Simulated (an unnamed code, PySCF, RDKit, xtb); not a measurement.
# CH3Br: a search for the lowest isomer, part 2 of 2

Given the formula CH3Br and nothing else, which arrangement of the atoms is the most stable in the gas at 298.15 K, and what are its properties?

xtb, the unnamed code and PySCF; isolated molecules. The steps go on from the part before.

## (13) Frequencies after a tight-binding relaxation (GFN2-xTB)

Input file start.xyz:

```xyz
5
c765a
C     -0.903851     0.252535    -0.089902
Br    -2.133552    -0.221364    -1.499038
H     -0.341653    -0.643623     0.195573
H     -1.481049     0.630330     0.761434
H     -0.225929     1.026378    -0.467060
```

On the command line:

```
xtb start.xyz --gfn 2 --ohess tight
```

What it wrote, cut to the lines that bear on the results:

```text
* xtb version 6.7.1
[...]
          :  # basis functions                  17          :
[...]
          :  # electrons                        14          :
[...]
          :  Hamiltonian                  GFN2-xTB          :
[...]
          :  net charge                          0          :
          :  unpaired electrons                  0          :
[...]
   *** convergence criteria satisfied after 11 iterations ***
[...]
   *** GEOMETRY OPTIMIZATION CONVERGED AFTER 5 ITERATIONS ***
[...]
   *** convergence criteria satisfied after 3 iterations ***
[...]
         ::                     SUMMARY                     ::
         :::::::::::::::::::::::::::::::::::::::::::::::::::::
         :: total energy              -7.745509031312 Eh    ::
         :: gradient norm              0.000138129202 Eh/a0 ::
         :: HOMO-LUMO gap              5.278755655483 eV    ::
         ::.................................................::
         :: SCC energy                -7.803218809049 Eh    ::
         :: -> isotropic ES            0.005493469135 Eh    ::
         :: -> anisotropic ES          0.001305925625 Eh    ::
         :: -> anisotropic XC          0.000195833157 Eh    ::
         :: -> dispersion             -0.001457647957 Eh    ::
         :: repulsion energy           0.057709777737 Eh    ::
         :: add. restraining           0.000000000000 Eh    ::
         :: total charge              -0.000000000000 e     ::
         :::::::::::::::::::::::::::::::::::::::::::::::::::::
[...]
         7        2.0000           -0.4097793             -11.1507 (HOMO)
         8                         -0.2157886              -5.8719 (LUMO)
[...]
     #   Z          covCN         q      C6AA      α(0)
     1   6          3.690    -0.023    21.172     6.585
     2  35          0.919    -0.180   189.954    22.222
     3   1          0.926     0.068     2.110     2.272
     4   1          0.926     0.068     2.110     2.272
     5   1          0.926     0.068     2.110     2.272
[...]
          | TOTAL ENERGY               -7.745509031312 Eh   |
          | TOTAL ENTHALPY             -7.705281847961 Eh   |
          | TOTAL FREE ENERGY          -7.733202706545 Eh   |
          | GRADIENT NORM               0.000138129734 Eh/α |
[...]
```

## (14) Electronic excitations (TD-PBE0/def2-SVPD)

An in-house driver calls PySCF's response routines at TD-PBE0/def2-SVPD; it has no typed input.

What it wrote:

```text
coarse grid: 19928 points
cycle   1  E = -2613.3746196056  dE = -1.106e+00  |g| = 1.387e-01  |ddm| = 2.303e+00
cycle   2  E = -2613.3781918937  dE = -3.572e-03  |g| = 6.327e-02  |ddm| = 3.062e-01
cycle   3  E = -2613.3793177017  dE = -1.126e-03  |g| = 2.013e-02  |ddm| = 1.106e-01
cycle   4  E = -2613.3794081173  dE = -9.042e-05  |g| = 7.620e-03  |ddm| = 2.786e-02
cycle   5  E = -2613.3794213175  dE = -1.320e-05  |g| = 1.683e-03  |ddm| = 9.509e-03
cycle   6  E = -2613.3794219710  dE = -6.535e-07  |g| = 2.508e-04  |ddm| = 1.918e-03
final grid: 40400 points
cycle   7  E = -2613.3794063481  dE =  1.587e-09  |g| = 2.699e-04  |ddm| = 8.793e-04
cycle   8  E = -2613.3794063346  dE =  1.349e-08  |g| = 3.401e-04  |ddm| = 6.182e-04
cycle   9  E = -2613.3794063655  dE = -3.097e-08  |g| = 4.026e-05  |ddm| = 3.675e-04
cycle  10  E = -2613.3794063658  dE = -2.524e-10  |g| = 1.242e-06  |ddm| = 3.807e-05
converged SCF energy = -2613.3794063658

Static polarisability (au): isotropic 36.327, principal 32.320 32.321 44.340

Singlet excitations
state   eV       nm        f      main configurations
  1   6.1998    200.0   0.00162   H->L 0.82, H-1->L 0.15
  2   6.1998    200.0   0.00162   H-1->L 0.82, H->L 0.15
  3   7.4974    165.4   0.04870   H->L+1 0.98
  4   7.4975    165.4   0.04868   H-1->L+1 0.98
  5   8.4966    145.9   0.00101   H->L+2 0.25, H-1->L+3 0.25, H->L+3 0.25
  6   8.4967    145.9   0.00101   H->L+3 0.25, H-1->L+2 0.25, H->L+2 0.25
  7   8.5623    144.8   0.00000   H-1->L+3 0.41, H->L+2 0.41, H->L+3 0.09
  8   8.6655    143.1   0.11921   H-1->L+2 0.40, H->L+3 0.40, H->L+2 0.09

Triplet excitations (Tamm-Dancoff, eV): 5.5313 5.5314 7.2902
```

The roots found:

| excited state | energy (eV) | strength |
| --- | --- | --- |
| 1 | 6.200 | 0.0016 |
| 2 | 6.200 | 0.0016 |
| 3 | 7.497 | 0.0487 |
| 4 | 7.497 | 0.0487 |
| 5 | 8.497 | 0.0010 |
| 6 | 8.497 | 0.0010 |
| 7 | 8.562 | 0.0000 |
| 8 | 8.665 | 0.1192 |

## (15) NMR shieldings (GIAO PBE0/pcSseg-1)

An in-house driver calls PySCF's response routines at GIAO PBE0/pcSseg-1; it has no typed input.

What it wrote:

```text
coarse grid: 19928 points
cycle   1  E = -2613.4225686506  dE = -1.236e+00  |g| = 6.744e-01  |ddm| = 1.880e+00
cycle   2  E = -2613.4302777907  dE = -7.709e-03  |g| = 3.100e-01  |ddm| = 2.286e-01
cycle   3  E = -2613.4342614322  dE = -3.984e-03  |g| = 6.867e-02  |ddm| = 1.212e-01
cycle   4  E = -2613.4345774781  dE = -3.160e-04  |g| = 1.419e-02  |ddm| = 5.585e-02
cycle   5  E = -2613.4346268278  dE = -4.935e-05  |g| = 3.178e-03  |ddm| = 1.660e-02
cycle   6  E = -2613.4346293601  dE = -2.532e-06  |g| = 3.038e-04  |ddm| = 2.678e-03
final grid: 40400 points
cycle   7  E = -2613.4346139676  dE = -1.480e-08  |g| = 2.614e-04  |ddm| = 6.650e-04
cycle   8  E = -2613.4346139711  dE = -3.509e-09  |g| = 2.534e-04  |ddm| = 4.700e-04
cycle   9  E = -2613.4346139793  dE = -8.155e-09  |g| = 1.793e-05  |ddm| = 1.888e-04
cycle  10  E = -2613.4346139794  dE = -8.731e-11  |g| = 8.635e-06  |ddm| = 2.953e-05
converged SCF energy = -2613.4346139794

GIAO shielding tensors (ppm)
atom      isotropic    diamagn.    paramagn.     s11        s22        s33       span
  0 C      163.697     246.840     -83.143    149.877    149.878    191.336     41.459
  1 Br    2506.139    3120.269    -614.131   2232.016   2232.029   3054.371    822.355
  2 H       28.592      28.877      -0.285     22.173     26.108     37.496     15.323
  3 H       28.592      28.030       0.562     22.173     26.108     37.496     15.323
  4 H       28.592      28.632      -0.040     22.173     26.108     37.496     15.323
```

Isotropic shieldings, averaged over atoms that the bond graph makes equivalent (absolute, not shifts; non-relativistic, which misses 10 ppm and more beside bromine and heavier atoms):

| atoms | shielding (ppm) |
| --- | --- |
| C1 | 163.7 |
| Br2 | 2506.1 |
| H3, H4, H5 | 28.59 |

## (16) The cation at the same geometry (PBE0/def2-TZVPD)

Input file input.yaml:

```yaml
crystal:
  periodic: [false, false, false]
  atoms:
    - {symbol: C, position_ang: [-0.903851, 0.252535, -0.089902]}
    - {symbol: Br, position_ang: [-2.133552, -0.221364, -1.499038]}
    - {symbol: H, position_ang: [-0.341653, -0.643623, 0.195573]}
    - {symbol: H, position_ang: [-1.481049, 0.630330, 0.761434]}
    - {symbol: H, position_ang: [-0.225929, 1.026378, -0.467060]}
basis:
  gaussian:
    orbitals: def2-TZVPD
hamiltonian:
  xc: {name: PBE0}
total_charge: 1
magnetization:
  spin_polarized: true
  initial_magnetization: 1
```

On the command line:

```
dft run input.yaml --threads 1 --pin off --max-ram 2610MiB --events-out events.jsonl --progress --plain --runs-dir runs
```

What it wrote:

```text
Warning: RAYON_NUM_THREADS=1 ignored (pool sized by the plan → 1); use --threads N
[... 2 set-up lines as earlier in the session ...]
  parameter a = 0.25
  parameter kappa = 0.804
  parameter beta = 0.06672455060314922
  exchange = (1 - a)*pbe_x(kappa = kappa, mu = beta*pi^2/3) + a*exact_x
  correlation = pbe_c(beta = beta)
799 factors; their error is unknown
mean field evaluation 1: about -71103.3218 eV, gradient 4.5e1 eV
mean field evaluation 2: about -71087.8612 eV, gradient 6.0e1 eV
mean field evaluation 4: about -71112.3419 eV, gradient 3.8e0 eV
mean field evaluation 8: about -71112.3985 eV, gradient 6.8e-2 eV
mean field evaluation 16: about -71112.7077 eV, gradient 6.8e-5 eV
mean field evaluation 32: about -71112.7076 eV, gradient 3.2e-2 eV
mean field -71112.70765660 eV, -2613.3438044556 hartree, gradient 4.5e-6 eV, S^2 0.753700; 1 other end points of the search recorded, 0 dependent functions left out
reference -71112.70767916 eV, -2613.3438052847 hartree; 22, 21 occupied and 99, 100 virtual orbitals, 799 factors
Total energy: -71112.70767916 eV, -2613.3438052847 hartree
```

It took 23 s on 1 thread of Arm Neoverse V2, shared host; peak memory 0.37 GiB.

Difference from the parent: 10.57 eV.

## (17) The anion at the same geometry (PBE0/def2-TZVPD)

Input file input.yaml:

```yaml
crystal:
  periodic: [false, false, false]
  atoms:
    - symbol: C
      position_ang: [-0.903851, 0.252535, -0.089902]
    - symbol: Br
      position_ang: [-2.133552, -0.221364, -1.499038]
    - symbol: H
      position_ang: [-0.341653, -0.643623, 0.195573]
    - symbol: H
      position_ang: [-1.481049, 0.630330, 0.761434]
    - symbol: H
      position_ang: [-0.225929, 1.026378, -0.467060]
basis:
  gaussian:
    orbitals: def2-TZVPD
total_charge: -1
magnetization:
  spin_polarized: true
  initial_magnetization: 1
hamiltonian:
  xc: {name: PBE0}
scf:
  lower_state_search: "off"
```

On the command line:

```
dft run input.yaml --threads 1 --pin off --max-ram 2610MiB --events-out events.jsonl --progress --plain --runs-dir runs
```

What it wrote, cut to the lines that bear on the results:

```text
Warning: RAYON_NUM_THREADS=1 ignored (pool sized by the plan → 1); use --threads N
[... 2 set-up lines as earlier in the session ...]
[...]
799 factors; their error is unknown
[...]
mean field -71122.31386391 eV, -2613.6968260631 hartree, gradient 9.8e-6 eV, S^2 0.750750; 0 other end points of the search recorded, 0 dependent functions left out
reference -71122.31389314 eV, -2613.6968271369 hartree; 23, 22 occupied and 98, 99 virtual orbitals, 799 factors
Total energy: -71122.31389314 eV, -2613.6968271369 hartree
Checks for a lower state left out: stability, starts, cluster_reference, orbital_swaps, neighbouring_geometries, increment
```

Run time: 3.6 s. Hardware: 1 thread of Arm Neoverse V2, shared host.

Parent less the species with the added electron: -0.96 eV. The extra electron isn't bound at this geometry, so the number measures the basis, not the molecule.

## (18) The triplet at the same geometry (PBE0/def2-TZVPD)

Input file input.yaml:

```yaml
crystal:
  periodic: [false, false, false]
  atoms:
    - {symbol: C, position_ang: [-0.903851, 0.252535, -0.089902]}
    - {symbol: Br, position_ang: [-2.133552, -0.221364, -1.499038]}
    - {symbol: H, position_ang: [-0.341653, -0.643623, 0.195573]}
    - {symbol: H, position_ang: [-1.481049, 0.630330, 0.761434]}
    - {symbol: H, position_ang: [-0.225929, 1.026378, -0.467060]}
basis:
  gaussian:
    orbitals: def2-TZVPD
magnetization:
  spin_polarized: true
  initial_magnetization: 2
hamiltonian:
  xc: pbe0
```

On the command line:

```
dft run input.yaml --threads 1 --pin off --max-ram 2610MiB --events-out events.jsonl --progress --plain --runs-dir runs
```

What it wrote, cut to the lines that bear on the results:

```text
Warning: RAYON_NUM_THREADS=1 ignored (pool sized by the plan → 1); use --threads N
[... 7 set-up lines as earlier in the session ...]
799 factors; their error is unknown
mean field evaluation 1: about -71111.2655 eV, gradient 3.6e1 eV
mean field evaluation 2: about -71095.2263 eV, gradient 5.7e1 eV
mean field evaluation 4: about -71117.3063 eV, gradient 2.7e0 eV
mean field evaluation 8: about -71117.6602 eV, gradient 3.2e-1 eV
mean field evaluation 16: about -71117.6605 eV, gradient 5.2e-5 eV
mean field evaluation 32: about -71117.6604 eV, gradient 3.2e-3 eV
mean field -71117.66045717 eV, -2613.5258165193 hartree, gradient 9.8e-6 eV, S^2 2.004910; 1 other end points of the search recorded, 0 dependent functions left out
reference -71117.66050321 eV, -2613.5258182115 hartree; 23, 21 occupied and 98, 100 virtual orbitals, 799 factors
Total energy: -71117.66050321 eV, -2613.5258182115 hartree
```

Wall time 23 s (1 thread of Arm Neoverse V2, shared host); peak memory 0.38 GiB.

It lies 5.62 eV above the singlet.

## (19) Stability of the closed-shell solution (PBE0/def2-SVP)

Input file calc.py:

```python
from pyscf import gto, dft

mol = gto.M(
    atom='''
C     -0.903851     0.252535    -0.089902
Br    -2.133552    -0.221364    -1.499038
H     -0.341653    -0.643623     0.195573
H     -1.481049     0.630330     0.761434
H     -0.225929     1.026378    -0.467060
''',
    verbose=3,
    charge=0,
    max_memory=1860,
    basis='def2-svp',
)

mf = dft.RKS(mol, xc='pbe0')
mf = mf.density_fit(auxbasis='def2-universal-jkfit')
mf.max_cycle = 100
mf.grids.level = 3
mf.kernel()
if not mf.converged:
    mf = mf.newton().run(mf.mo_coeff, mf.mo_occ)

e_tot = mf.e_tot
print('E = %.10f Eh' % e_tot)
mo_i, mo_e, stable_i, stable_e = mf.stability(internal=True, external=True, return_status=True)
print('stable: internal', stable_i, 'external', stable_e)
```

On the command line:

```
OMP_NUM_THREADS=1 python calc.py
```

What it wrote:

```text
converged SCF energy = -2613.37339530426
E = -2613.3733953043 Eh
<class 'pyscf.df.df_jk.DFRKS'> wavefunction is stable in the internal stability analysis
<class 'pyscf.df.df_jk.DFRKS'> wavefunction is stable in the real -> complex stability analysis
<class 'pyscf.df.df_jk.DFRKS'> wavefunction is stable in the RHF/RKS -> UHF/UKS stability analysis
stable: internal True external True
```

## (20) Outcome

This closing draws on all 2 parts.

| quantity | value |
| --- | --- |
| lowest structure found | CBr, singlet, C3v |
| next finalist | [CH2][BrH] ‡, singlet, 88.7 kcal/mol higher in G |
| share at equilibrium, among the finalists | 100.0 % |
| funnel | 11 starts, 5 minima at GFN2-xTB, 6 screening runs, 3 relaxed, 3 ranked |
| harmonic wavenumbers, lowest and highest (PBE0-D3(BJ)/def2-SVP) | 638 and 3228 cm⁻¹ |
| rotational constants, same geometry | 5.159, 0.3211 cm⁻¹ |
| dipole moment (PBE0/def2-TZVPD) | 1.88 D |
| HOMO energy (PBE0/def2-TZVPD) | -7.97 eV |
| LUMO energy (PBE0/def2-TZVPD) | -0.31 eV |
| HOMO–LUMO gap (PBE0/def2-TZVPD) | 7.66 eV |
| lowest excitation (TD-PBE0/def2-SVPD) | 6.20 eV (f = 0.002) |
| lowest triplet excitation, same level, Tamm-Dancoff | 5.53 eV |
| vertical ionisation energy | 10.57 eV |
| vertical electron affinity | -0.96 eV (unbound: the value depends on the basis) |
| vertical triplet less singlet | +5.62 eV |

In words: `CBr` comes out lowest. The margin of 88.7 kcal/mol over the next finalist is beyond the usual error of the last level; it says nothing of structures that weren't ranked. GFN2-xTB, HF/STO-3G, r2SCAN-D4/def2-SVP, PBE0-D3(BJ)/def2-SVP, HF/def2-TZVPP and MP2/def2-TZVPP already put its bonding pattern lowest among the structures in one piece. A measured dipole moment is 1.822 D (a printed reference work, data compilation). The calculated dipole moment of 1.88 D is off by +0.06 D. 2 values of this kind are on record (1.81 to 1.822 D); this one was drawn at random. Measured ionisation energy: 10.541 eV (a printed reference work, data compilation); the calculated vertical ionisation energy, 10.57 eV, differs by +0.03 eV. Unless marked vertical, the measured value is likely adiabatic, which lies below the vertical one, so the like-for-like miss differs. Measured bands beside the harmonic value that lies nearest after scaling by 0.96 (printed unscaled): 953.8 cm⁻¹ (a printed reference work, data compilation), calculated 961 cm⁻¹; 1305.1 cm⁻¹ (a printed reference work, data compilation), calculated 1321 cm⁻¹; 1443.1 cm⁻¹ (a printed reference work, data compilation), calculated 1448 cm⁻¹; 3056.3 cm⁻¹ (a printed reference work, data compilation), calculated 3228 cm⁻¹. The calculated values lie +0.3 to +5.6 % away; anharmonicity is left out, and bands are matched by nearness alone, so a match can be wrong and a large miss can look smaller than it is. Of 5 measured bands 4 are shown: one to each calculated mode, the highest modes. The search is not exhaustive (a finite list of starts, one conformer a finalist), so a lower isomer can't be ruled out. The lowest isomer need not be the one that is made and kept in a bottle, which depends on barriers.

‡ marks the bonded skeleton alone, with all bonds drawn single: no Lewis structure was assigned that passes a check against the bond lengths.
